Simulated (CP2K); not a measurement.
# PBE/cc-pVTZ run of GaCl (SMILES [Cl][Ga])

What is the vertical singlet–triplet gap of GaCl at PBE/cc-pVTZ? 

The results are computed with CP2K 2026.2.

1 further run of the same task is left out (it didn't finish).

**Experimental background.**

Q: How long is the bond?
A: Electronic spectroscopy of the gaseous diatomic gives an equilibrium length r_e of 2.2017 Å for ⁶⁹Ga³⁵Cl in its ¹Σ ground state, as compiled in a reference work [1].

Q: What is the vibrational frequency?
A: The compiled harmonic wavenumber ω_e is 365.3 cm⁻¹ for the same isotopologue and state, also from electronic spectroscopy [1]. It is the harmonic constant, not the observed fundamental.

Q: How strong is the bond?
A: The compiled dissociation energy D₀ of ⁶⁹Ga³⁵Cl is 475 kJ/mol [1]. An older compilation gives 4.9 eV [2], which is the same within rounding. A well depth calculated without spin-orbit coupling should lie above D₀ by roughly 12 kJ/mol, about 2 from zero-point energy and 10 from the spin-orbit lowering of the separated atoms.

Q: Where does the molecule absorb in the ultraviolet?
A: Molecular absorption spectrometry of the gas uses a band at 248.2 nm [2].

Q: What are the nuclear quadrupole couplings?
A: For gallium, a compiled microwave value of e²Qq is −84.7 MHz [3]; a second compilation lists the same magnitude, without the sign, for ⁶⁹Ga [4]. It is an old value and outdated: later work gives a larger magnitude, roughly 92 MHz. For chlorine, the compiled microwave value is −20 MHz [3], also old and doubtful, since later work gives a smaller magnitude.

Sources

[1] a printed reference work, on Group 13 diatomic hydrides and halides
[2] a printed reference work, on molecular absorption spectrometry of diatomic metal halides
[3] a printed reference work, on nuclear quadrupole coupling in group III compounds
[4] a printed reference work, on nuclear quadrupole resonance data for metal compounds

This is context; the session makes no direct comparison.

## (1) The structure to begin with

GaCl: 2 atoms, total charge 0, spin state singlet. As SMILES, `[Cl][Ga]`. The shape is that of a PBE0-D4/def2-TZVP optimisation.

Bond lengths: Cl1–Ga2 2.216 Å.

## (2) The energy at PBE/cc-pVTZ

qs.inp

```
&GLOBAL
 PROJECT_NAME qs
 RUN_TYPE ENERGY
 PRINT_LEVEL MEDIUM
&END GLOBAL

&FORCE_EVAL
 METHOD Quickstep
 &DFT
  BASIS_SET_FILE_NAME ./cc_pvtz.basis
  POTENTIAL_FILE_NAME POTENTIAL
  CHARGE 0
  MULTIPLICITY 1
  &QS
   METHOD GAPW
   EPS_DEFAULT 1.0E-10
  &END QS
  ! real-space grids
  &MGRID
   CUTOFF 280
   REL_CUTOFF 50
   NGRIDS 4
  &END MGRID
  &POISSON
   PERIODIC NONE
   POISSON_SOLVER MULTIPOLE
  &END POISSON
  ! self-consistent field
  &SCF
   SCF_GUESS ATOMIC
   EPS_SCF 1.0E-05
   MAX_SCF 40
   &OT ON
    MINIMIZER DIIS
    PRECONDITIONER FULL_ALL
   &END OT
   &OUTER_SCF
    EPS_SCF 1.0E-05
    MAX_SCF 5
   &END OUTER_SCF
  &END SCF
  &XC
   &XC_FUNCTIONAL
    &GGA_X_PBE
    &END GGA_X_PBE
    &GGA_C_PBE
    &END GGA_C_PBE
   &END XC_FUNCTIONAL
  &END XC
  ! extra output
  &PRINT
   &MOMENTS
    PERIODIC F
    REFERENCE COM
    MAX_MOMENT 1
   &END MOMENTS
   &MO_CUBES
    NLUMO 2
    NHOMO -1
    WRITE_CUBE F
   &END MO_CUBES
   &LOWDIN ON
   &END LOWDIN
   &HIRSHFELD OFF
   &END HIRSHFELD
   &MO_MOLDEN ON
    NDIGITS 8
    NLUMO 2
   &END MO_MOLDEN
  &END PRINT
 &END DFT
 &SUBSYS
  ! box in angstrom
  &CELL
   ABC [angstrom] 7 7 9.2
   PERIODIC NONE
  &END CELL
  &COORD
   Cl     0.000000     0.000000    -0.023560
   Ga     0.000000     0.000000     2.192160
  &END COORD
  &TOPOLOGY
   &CENTER_COORDINATES
   &END CENTER_COORDINATES
  &END TOPOLOGY
  &KIND Cl
   BASIS_SET cc-pVTZ
   POTENTIAL ALL
   LEBEDEV_GRID 194
   RADIAL_GRID 100
  &END KIND
  &KIND Ga
   BASIS_SET cc-pVTZ
   POTENTIAL ALL
   LEBEDEV_GRID 194
   RADIAL_GRID 100
  &END KIND
 &END SUBSYS
&END FORCE_EVAL
```

Started as:

```sh
$ OMP_NUM_THREADS=1 cp2k.psmp -i qs.inp -o qs.out
```

The program printed:

```text
CP2K| version string:                                       CP2K version 2026.2
[...]
 GLOBAL| Method name                                                        CP2K
[...]
 GLOBAL| Run type                                                         ENERGY
[...]
 DFT| Spin restricted Kohn-Sham (RKS) calculation                            RKS
 DFT| Multiplicity                                                             1
[...]
 DFT| Charge                                                                   0
[...]
 FUNCTIONAL| GGA_X_PBE:
[...]
 FUNCTIONAL| GGA_C_PBE:
[...]
 QS| Method:                                                                GAPW
[...]
 QS| Density cutoff [a.u.]:                                                140.0
[...]
 QS| Relative density cutoff [a.u.]:                                        25.0
[...]
                             - Atoms:                                          2
[...]
                             - Spherical basis functions:                     77
[...]
 Number of electrons:                                                         48
[...]
     1 OT DIIS     0.15E+00    0.7     0.23657124     -2372.4286310991 -2.37E+03
[...]
    33 OT DIIS     0.15E+00    0.7     0.00000847     -2384.6964411456 -1.83E-07
  *** SCF run converged in    33 steps ***
[...]
  Overlap energy of the core charge distribution:               0.00000000707116
  Self energy of the core charge distribution:               -752.09364046751932
  Core Hamiltonian energy:                                  -1752.64199782724950
  Hartree energy:                                              80.70895909899677
  Exchange-correlation energy:                                -12.85130253600168
[...]
 WARNING : did not converge in ot_eigensolver
 number of iterations          299  exceeded maximum
 current gradient / target gradient   5.5301766305972946E-005  /    1.0000000000000001E-005
[...]
                     Mulliken Population Analysis
 #  Atom  Element  Kind  Atomic population                           Net charge
       1     Cl       1         17.243368                             -0.243368
       2     Ga       2         30.756632                              0.243368
 # Total charge                             48.000000                 -0.000000
[...]
  Dipole moment [Debye]
    X= -0.1315136E-02 Y=  0.6428548E-03 Z=  0.2177092E+01  Total=      2.1770928
[...]
 WARNING : did not converge in ot_eigensolver
 number of iterations          299  exceeded maximum
 current gradient / target gradient   5.5212866129355187E-005  /    1.0000000000000001E-005
[...]
 HOMO - LUMO gap [eV] :    4.077646
 ENERGY| Total FORCE_EVAL ( QS ) energy [hartree]          -2384.696441145639710
[...]
```

It took 26 s on 1 thread of Arm Neoverse V2, shared host; peak memory 0.34 GiB.

## (3) The triplet

run.inp

```
&force_eval
 method QUICKSTEP
 &dft
  basis_set_file_name ./cc_pvtz.basis
  potential_file_name POTENTIAL
  charge 0
  multiplicity 3
  spin_polarized T
  ! Quickstep
  &qs
   method GAPW
   eps_default 1.0E-10
  &end qs
  &mgrid
   cutoff 280
   rel_cutoff 50
   ngrids 4
  &end mgrid
  ! no periodic images
  &poisson
   periodic NONE
   poisson_solver MULTIPOLE
  &end poisson
  ! SCF settings
  &scf
   scf_guess ATOMIC
   eps_scf 1.0E-05
   max_scf 80
   added_mos 3
   level_shift 0.3
   &diagonalization
    algorithm STANDARD
   &end diagonalization
   &mixing
    method DIRECT_P_MIXING
    alpha 0.4
   &end mixing
  &end scf
  &xc
   &xc_functional
    &gga_x_pbe
    &end gga_x_pbe
    &gga_c_pbe
    &end gga_c_pbe
   &end xc_functional
  &end xc
  ! extra output
  &print
   &moments
    periodic F
    reference COM
    max_moment 1
   &end moments
   &mo ON
    energies T
    occupation_numbers T
    ndigits 6
    &each
     qs_scf 0
    &end each
    add_last NUMERIC
   &end mo
   &lowdin ON
   &end lowdin
   &hirshfeld OFF
   &end hirshfeld
  &end print
 &end dft
 &subsys
  ! box in angstrom
  &cell
   abc [angstrom] 7 7 9.2
   periodic NONE
  &end cell
  &coord
   Cl     0.000000     0.000000    -0.023560
   Ga     0.000000     0.000000     2.192160
  &end coord
  &topology
   &center_coordinates
   &end center_coordinates
  &end topology
  &kind Cl
   basis_set cc-pVTZ
   potential ALL
   lebedev_grid 194
   radial_grid 100
  &end kind
  &kind Ga
   basis_set cc-pVTZ
   potential ALL
   lebedev_grid 194
   radial_grid 100
  &end kind
 &end subsys
&end force_eval

&global
 project_name run
 run_type ENERGY
 print_level MEDIUM
&end global
```

Started as:

```sh
$ OMP_NUM_THREADS=1 cp2k.psmp run.inp > run.out
```

The program printed:

```text
CP2K| version string:                                       CP2K version 2026.2
[...]
 GLOBAL| Method name                                                        CP2K
[...]
 GLOBAL| Run type                                                         ENERGY
[...]
 DFT| Spin unrestricted (spin-polarized) Kohn-Sham calculation               UKS
 DFT| Multiplicity                                                             3
[...]
 DFT| Charge                                                                   0
[...]
 FUNCTIONAL| GGA_X_PBE:
[...]
 FUNCTIONAL| GGA_C_PBE:
[...]
 QS| Method:                                                                GAPW
[...]
 QS| Density cutoff [a.u.]:                                                140.0
[...]
 QS| Relative density cutoff [a.u.]:                                        25.0
[...]
                             - Atoms:                                          2
[...]
                             - Spherical basis functions:                     77
[...]
 Number of electrons:                                                         25
[...]
     1 P_Mix/Diag. 0.40E+00    1.3     1.41164506     -2384.7480955493 -2.38E+03
[...]
    46 DIIS/Diag.  0.23E-05    1.3     0.00000996     -2384.5661541671 -1.41E-11
  *** SCF run converged in    46 steps ***
[...]
  Overlap energy of the core charge distribution:               0.00000000707116
  Self energy of the core charge distribution:               -752.09364046751932
  Core Hamiltonian energy:                                  -1752.66055968629189
  Hartree energy:                                              80.80623278897359
  Exchange-correlation energy:                                -12.78730454503487
[...]
  Ideal and single determinant S**2 :                    2.000000       2.002385
[...]
                     Mulliken Population Analysis
 #  Atom  Element  Kind  Atomic population (alpha,beta) Net charge  Spin moment
       1     Cl       1         8.702590     8.398458    -0.101048     0.304132
       2     Ga       2        16.297410    14.601542     0.101048     1.695868
 # Total charge and spin       25.000000    23.000000     0.000000     2.000000
[...]
  Dipole moment [Debye]
    X=  0.1213877E-08 Y=  0.1213743E-08 Z=  0.1398538E+01  Total=      1.3985383
 ENERGY| Total FORCE_EVAL ( QS ) energy [hartree]          -2384.566154167106106
[...]
```

It took 61 s on 1 thread of Arm Neoverse V2, shared host; peak memory 0.4 GiB.

## (4) What came out

At PBE/cc-pVTZ:

| quantity | value |
| --- | --- |
| singlet: total energy | -2384.69644 Eh |
| singlet: dipole moment | 2.18 D |
| singlet: HOMO energy | -6.37 eV |
| singlet: LUMO energy | -2.30 eV |
| singlet: HOMO–LUMO gap | 4.08 eV |
| triplet: total energy | -2384.56615 Eh |
| triplet: dipole moment | 1.40 D |
| triplet: HOMO energy (highest over α and β) | -3.13 eV |
| triplet: ⟨S²⟩ | 2.002 |
| vertical energy of the triplet above the singlet | 3.545 eV |

**Reading.** At this shape the triplet lies 3.55 eV (342 kJ/mol) above the singlet.
